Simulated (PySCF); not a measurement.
**InCl (SMILES [Cl][In]) at BCCD(T)/STO-3G**

What is the energy change on altering one bond length of InCl at BCCD(T)/STO-3G? 

The results are computed with PySCF 2.14.0.

7 further runs of the same task are left out: 7 set aside as unsound or not needed.

**Experimental background.**

These values, all taken from reference works, describe free InCl in the gas phase, not solid indium(I) chloride. In the ¹Σ ground state the bond length is 2.4012 Å [4]. Microwave spectroscopy gives Bₑ = 0.1090580 cm⁻¹ for ¹¹⁵In³⁵Cl in the X ¹Σ⁺ state [3], which corresponds to the same bond length. The harmonic wavenumber ωₑ of that state, from electronic band spectra, is 317.4 cm⁻¹ [3], to be compared with a computed harmonic value. In the excited A ³Π₀⁺ state the bond is shorter and stiffer: band spectra give rₑ = 2.333 Å, Bₑ = 0.1155 cm⁻¹ and ωₑ = 340.3 cm⁻¹ [3].

The dissociation energy D₀ of ¹¹⁵In³⁵Cl is given as 428 kJ/mol [1] and, from thermochemical data with spectroscopic evidence, as 4.44 eV [3], which is the same energy in other units. Another compilation gives 435 kJ/mol for the bond strength [2]. The difference of 7 kJ/mol is smaller than the effect of spin-orbit coupling, which lowers the separated atoms, chiefly indium, more than the molecule. A calculation that omits it overestimates the dissociation energy by roughly 20 kJ/mol (0.2 eV), before any other error.

The first ionisation energy is listed as 9.51 eV, a value that its source marks as less certain [6], while photoelectron spectroscopy gives a vertical value of 9.75 eV [3]. The latter is the one to set beside an energy difference computed at the geometry of the neutral molecule. In the ultraviolet, molecular absorption spectrometry uses a wavelength of 267.2 nm [5].

Microwave spectroscopy gives nuclear quadrupole coupling constants e²Qq of −657 MHz at indium and −13.7 MHz at chlorine [7]. A second compilation lists 657.48 MHz for ¹¹⁵In [8], which matches the microwave result in magnitude but not in sign, and is best read as a magnitude. The chlorine coupling is far weaker than in a free chlorine atom, as expected for a strongly ionic bond.

Sources

[1] a printed reference work, on Group 13 diatomic hydrides and halides
[2] a printed reference work, on melting points, boiling points and bond dissociation energies
[3] a printed reference work, on spectroscopic constants of diatomic indium halides
[4] a printed reference work, on bond properties of heteronuclear diatomic molecules
[5] a printed reference work, on molecular absorption spectrometry of diatomic metal halides
[6] a printed reference work, on gas-phase ionization energies and ion thermochemistry of chlorine compounds
[7] a printed reference work, on nuclear quadrupole coupling in group III compounds
[8] a printed reference work, on nuclear quadrupole resonance data for metal compounds

This is context; the session makes no direct comparison.

## 1. The molecule

InCl has 2 atoms, charge 0, and is taken as a singlet. SMILES: `[Cl][In]`. The coordinates come from a PBE0-D4/def2-TZVP relaxation.

Bond lengths: Cl1–In2 2.414 Å.

## 2. A single-point energy at BCCD(T)/STO-3G

File calc.py:

```python
from pyscf import gto, scf, cc
from pyscf.cc.bccd import bccd_kernel_

mol = gto.M(
    atom='''
Cl   0.000000   0.000000  -0.013930
In   0.000000   0.000000   2.399590
''',
    spin=0,
    basis='sto-3g',
    max_memory=1860,
    verbose=3,
)

hf = scf.RHF(mol)
hf.conv_tol = 1e-10
hf.kernel()
if not hf.converged:
    hf = hf.newton().run(hf.mo_coeff, hf.mo_occ)

mycc = cc.CCSD(hf, frozen=23).run()
mycc = bccd_kernel_(mycc, diis=True)
e_t = mycc.ccsd_t()
etot = mycc.e_tot + e_t
print('E(%s) = %.9f' % ('BCCD(T)', etot))
```

Started as:

```
OMP_NUM_THREADS=1 python calc.py
```

Standard output:

```text
converged SCF energy = -6137.51898393814
E(CCSD) = -6137.556958270716  E_corr = -0.03797433257837464
BCCD loop starts.

[... 21 lines left out ...]
CCSD converged
[... 23 lines left out ...]
CCSD converged
[... 22 lines left out ...]
CCSD converged
[... 21 lines left out ...]
CCSD converged
[... 3 lines left out ...]
******** <class 'pyscf.cc.ccsd.CCSD'> ********
CC2 = 0
CCSD nocc = 10, nmo = 13
frozen orbitals 23
max_cycle = 50
direct = 0
conv_tol = 1e-07
conv_tol_normt = 1e-05
diis_space = 6
diis_start_cycle = 0
diis_start_energy_diff = 1e+09
Init E_corr(CCSD) = -0.0389335715988205
cycle = 1  E_corr(CCSD) = -0.0389343239844251  dE = -7.52385605e-07  norm(t1,t2) = 1.77821e-05
cycle = 2  E_corr(CCSD) = -0.0389339341622016  dE = 3.89822224e-07  norm(t1,t2) = 4.42679e-06
cycle = 3  E_corr(CCSD) = -0.0389339925221597  dE = -5.83599581e-08  norm(t1,t2) = 2.81477e-06
CCSD converged
E(CCSD) = -6137.55685067897  E_corr = -0.03893399252215968
BCC iter:    4  E:   -6137.556850678970  dE:    7.195e-08  |t1|:    1.458e-06
CCSD(T) correction = -0.0009902568395593
E(BCCD(T)) = -6137.557840936
```

Run time: 1.2 s. Hardware: 1 thread of Arm Neoverse V1, shared host; peak memory 0.1 GiB.

## 3. The distorted shape

File input.py:

```python
from pyscf import gto, cc
from pyscf.cc.bccd import bccd_kernel_

system = gto.Mole()
system.atom = '''
Cl     0.000000     0.000000    -2.306808
In     0.000000     0.000000     4.534568
'''
system.max_memory = 1860
system.charge = 0
system.basis = 'sto-3g'
system.verbose = 3
system.spin = 0
system.unit = 'bohr'
system.build()

calc0 = system.RHF()
calc0.conv_tol = 1e-10
calc0.kernel()
if not calc0.converged:
    calc0 = calc0.newton().run(calc0.mo_coeff, calc0.mo_occ)

mycc = cc.CCSD(calc0, frozen=23).run()
mycc = bccd_kernel_(mycc, diis=True)
e_t = mycc.ccsd_t()
energy = mycc.e_tot + e_t
print(f'total energy: {energy:.8f} hartree')
```

Started as:

```
OMP_NUM_THREADS=1 python input.py
```

Standard output:

```text
converged SCF energy = -6137.38813172815
E(CCSD) = -6137.429225936388  E_corr = -0.04109420823411426
BCCD loop starts.

[... 24 lines left out ...]
CCSD converged
[... 26 lines left out ...]
CCSD converged
[... 23 lines left out ...]
CCSD converged
[... 3 lines left out ...]
******** <class 'pyscf.cc.ccsd.CCSD'> ********
CC2 = 0
CCSD nocc = 10, nmo = 13
frozen orbitals 23
max_cycle = 50
direct = 0
conv_tol = 1e-07
conv_tol_normt = 1e-05
diis_space = 6
diis_start_cycle = 0
diis_start_energy_diff = 1e+09
Init E_corr(CCSD) = -0.0432987627573412
cycle = 1  E_corr(CCSD) = -0.0432988739004686  dE = -1.11143127e-07  norm(t1,t2) = 2.17636e-05
cycle = 2  E_corr(CCSD) = -0.0432991314925433  dE = -2.57592075e-07  norm(t1,t2) = 6.14941e-06
cycle = 3  E_corr(CCSD) = -0.0432989721790372  dE = 1.59313506e-07  norm(t1,t2) = 3.93308e-06
cycle = 4  E_corr(CCSD) = -0.0432989508120665  dE = 2.13669708e-08  norm(t1,t2) = 1.34451e-06
CCSD converged
E(CCSD) = -6137.429163024716  E_corr = -0.04329895081206649
BCC iter:    3  E:   -6137.429163024716  dE:   -4.077e-08  |t1|:    6.012e-07
CCSD(T) correction = -0.000478809380393202
total energy: -6137.42964183 hartree
```

Run time: 1.3 s. Hardware: 1 thread of Arm Neoverse V1, shared host; peak memory 0.12 GiB.

## 4. Results

Level: BCCD(T)/STO-3G, 23 core orbitals frozen.

| quantity | value |
| --- | --- |
| first shape: total energy | -6137.55784 Eh |
| first shape: correlation energy (23 core orbitals frozen) | -38.9 mEh |
| first shape: (T) correction | -0.99 mEh |
| distorted shape: total energy | -6137.42964 Eh |
| distorted shape: correlation energy (23 core orbitals frozen) | -41.5 mEh |
| distorted shape: (T) correction | -0.48 mEh |
| energy change with the Cl1–In2 bond stretched from 2.414 to 3.620 Å | 3.488 eV |

What this shows: With the Cl1–In2 bond stretched from 2.414 to 3.620 Å the energy rises by 3.49 eV (337 kJ/mol). The first shape isn't relaxed at this level, so the change isn't measured from a minimum. The minimal basis adds a large error of its own. The triples (first shape) make up 2.5 % of the correlation energy. Relativity is left out (first shape) although the molecule holds a heavy atom. The triples (distorted shape) make up 1.2 % of the correlation energy. Relativity is left out (distorted shape) although the molecule holds a heavy atom.
